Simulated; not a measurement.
# SiH2 (SMILES [SiH2]): CCSDT/cc-pVDZ

What is the vertical ionisation energy of SiH2 at CCSDT/cc-pVDZ? 

The calculation is run with an electronic-structure code.

61 further runs of the same task are left out: 61 set aside as unsound or not needed.

**Experimental background.**

Silylene is a bent molecule with a singlet ground state, in which silicon keeps a lone pair of largely s character and binds the two hydrogens mainly through its p orbitals, so that the H–Si–H angle lies close to a right angle. Reference works give this angle as 92.5° [1] and, for the effective r₀ structure, 92.1° [4]; the Si–H bond length is given as 0.1516 nm [1].

The compiled rotational constants of the ground vibrational level are A₀ = 8.096 cm⁻¹, B₀ = 7.021 cm⁻¹ and C₀ = 3.700 cm⁻¹ [4]. Zero-point motion lowers them slightly, by roughly 2% or less, from the constants of the static equilibrium geometry.

The lone pair also governs the lowest singlet excitation, Ã ¹B₁ ← X̃¹A₁, which promotes one of its electrons into the empty out-of-plane p orbital. Laser-induced fluorescence in silane or disilane plasmas uses excitation at 580 nm [5]. This wavelength pumps a single vibronic band, and is neither an absorption maximum nor a vertical excitation energy.

For the energy of forming the molecule from the elements, a reference work gives an enthalpy of 273 ± 2 kJ/mol for the singlet at 298 K [3]. Older compiled values are lower: kinetic work is quoted at 243, 248, 254 ± 5 and 256 ± 5 kJ/mol [1], and another compilation gives 245.2 ± 15 kJ/mol at 298 K [2]. Later work supports a value near 273 kJ/mol, which is therefore the one to set beside a calculation. The comparison requires the singlet state, since the triplet lies well above it. As compiled figures, these values suit a general check of structure and energetics better than a fine test of method.

Sources

[1] a printed reference work, on structures and heats of formation of silylenes
[2] a printed reference work, on heats of formation of free radicals
[3] a printed reference work, on enthalpies of formation of free radicals
[4] a printed reference work, on rotational constants and geometry of small molecules
[5] a printed reference work, on laser-induced fluorescence detection of plasma species

This is context; the session makes no direct comparison.

## Step 1: The molecule

The species is SiH2 (3 atoms), meant as a singlet with charge 0. As SMILES, `[SiH2]`. Geometry: relaxed at PBE0-D4/def2-TZVP.

Bond lengths: Si1–H2 1.525 Å, Si1–H3 1.525 Å. Angles: H2–Si1–H3 91.2°.

## Step 2: A single-point energy at CCSDT/cc-pVDZ

input.yaml reads:

```yaml
crystal:
  periodic: [false, false, false]
  atoms:
    - symbol: Si
      position_ang: [-0.491200, 0.468600, -0.213600]
    - symbol: H
      position_ang: [0.840300, 0.578600, 0.522500]
    - symbol: H
      position_ang: [-0.349100, -1.047200, -0.308900]
basis:
  gaussian:
    orbitals: cc-pVDZ
magnetization:
  spin_polarized: false
  initial_magnetization: 0
correlation:
  method: ccsdt
  frozen_orbitals: {H: 0, Si: 5}
accuracy: high
scf:
  omitted_lower_state_checks: [cluster_reference, increment]
```

The run is started by

```console
$ dft run input.yaml --threads 1 --pin off --max-ram 2610MiB --events-out events.jsonl --progress --plain --runs-dir runs
```

Output (excerpt; [...] marks lines left out):

```text
Warning: RAYON_NUM_THREADS=1 ignored (pool sized by the plan → 1); use --threads N
Functional definition: HF
  name "HF"
[...]
554 factors; integrals over basis functions are off by at most 3.2e-9 eV
[...]
mean field -7891.80078325 eV, -290.0183295298 hartree, gradient 3.2e-8 eV, S^2 0.000000; 0 other end points of the search recorded, 0 dependent functions left out; unrestricted orbitals would lower it
5 core orbitals not correlated: weight in the atoms' cores, before any rotation towards them, 1.000 or more for the frozen orbitals, at most 0.000 for the correlated occupied ones
reference -7891.80078325 eV, -290.0183295298 hartree; 3, 3 occupied and 20, 20 virtual orbitals, 554 factors
second order -2.40397069 eV of doubles, -0.00000000 eV of singles
cycle   1  -2.93305836 eV  change   -5.3e-1 eV  update   6.6e-2
[...]
cycle  20  -3.25703092 eV  change  -3.3e-10 eV  update  7.0e-10
Total energy: -7895.05781418 eV, -290.1380232086 hartree
Checks for a lower state left out: cluster_reference, increment
```

Run time: 0.75 s. Hardware: 1 thread of Arm Neoverse V1, shared host.

## Step 3: The doublet cation

in.yaml reads:

```yaml
crystal:
  periodic: [false, false, false]
  atoms:
    - {symbol: Si, position_ang: [-0.491200, 0.468600, -0.213600]}
    - {symbol: H, position_ang: [0.840300, 0.578600, 0.522500]}
    - {symbol: H, position_ang: [-0.349100, -1.047200, -0.308900]}
basis:
  gaussian:
    orbitals: cc-pVDZ
accuracy: high
magnetization:
  spin_polarized: true
  initial_magnetization: 1
correlation:
  method: ccsdt
  frozen_orbitals: {H: 0, Si: 5}
total_charge: 1
scf:
  omitted_lower_state_checks: [cluster_reference, increment]
```

The run is started by

```console
$ dft run in.yaml --threads 1 --pin off --max-ram 2610MiB --events-out events.jsonl --progress --plain --runs-dir runs
```

Output (excerpt; [...] marks lines left out):

```text
Warning: RAYON_NUM_THREADS=1 ignored (pool sized by the plan → 1); use --threads N
[... 2 set-up lines as earlier in the session ...]
[...]
554 factors; integrals over basis functions are off by at most 3.2e-9 eV
[...]
mean field -7883.36739160 eV, -289.7084081031 hartree, gradient 2.7e-8 eV, S^2 0.758864; 0 other end points of the search recorded, 0 dependent functions left out
5 core orbitals not correlated: weight in the atoms' cores, before any rotation towards them, 1.000 or more for the frozen orbitals, at most 0.000 for the correlated occupied ones
reference -7883.36739160 eV, -289.7084081031 hartree; 3, 2 occupied and 20, 21 virtual orbitals, 554 factors
second order -1.71471558 eV of doubles, -0.00000000 eV of singles
cycle   1  -2.11652165 eV  change   -4.0e-1 eV  update   5.5e-2
[...]
cycle  22  -2.37483211 eV  change   9.7e-12 eV  update  4.6e-10
Total energy: -7885.74222371 eV, -289.7956815733 hartree
Checks for a lower state left out: cluster_reference, increment
```

It took 1.7 s on 1 thread of Arm Neoverse V1, shared host.

## Step 4: Summary of results

At CCSDT/cc-pVDZ, 5 core orbitals frozen:

```
                                                   quantity          value
                                 singlet SiH2: total energy  -290.13802 Eh
  singlet SiH2: correlation energy (5 core orbitals frozen)     -119.7 mEh
                                singlet SiH2: T1 diagnostic          0.014
                               doublet cation: total energy  -289.79568 Eh
doublet cation: correlation energy (5 core orbitals frozen)      -87.3 mEh
          doublet cation: ⟨S²⟩ of the reference determinant          0.759
                              doublet cation: T1 diagnostic          0.017
         vertical ionisation energy (to the doublet cation)       9.316 eV
```

In words: Removing an electron at fixed nuclei costs 9.32 eV (899 kJ/mol). The restricted solution (singlet SiH2) is unstable to spin breaking: an unrestricted one lies lower.
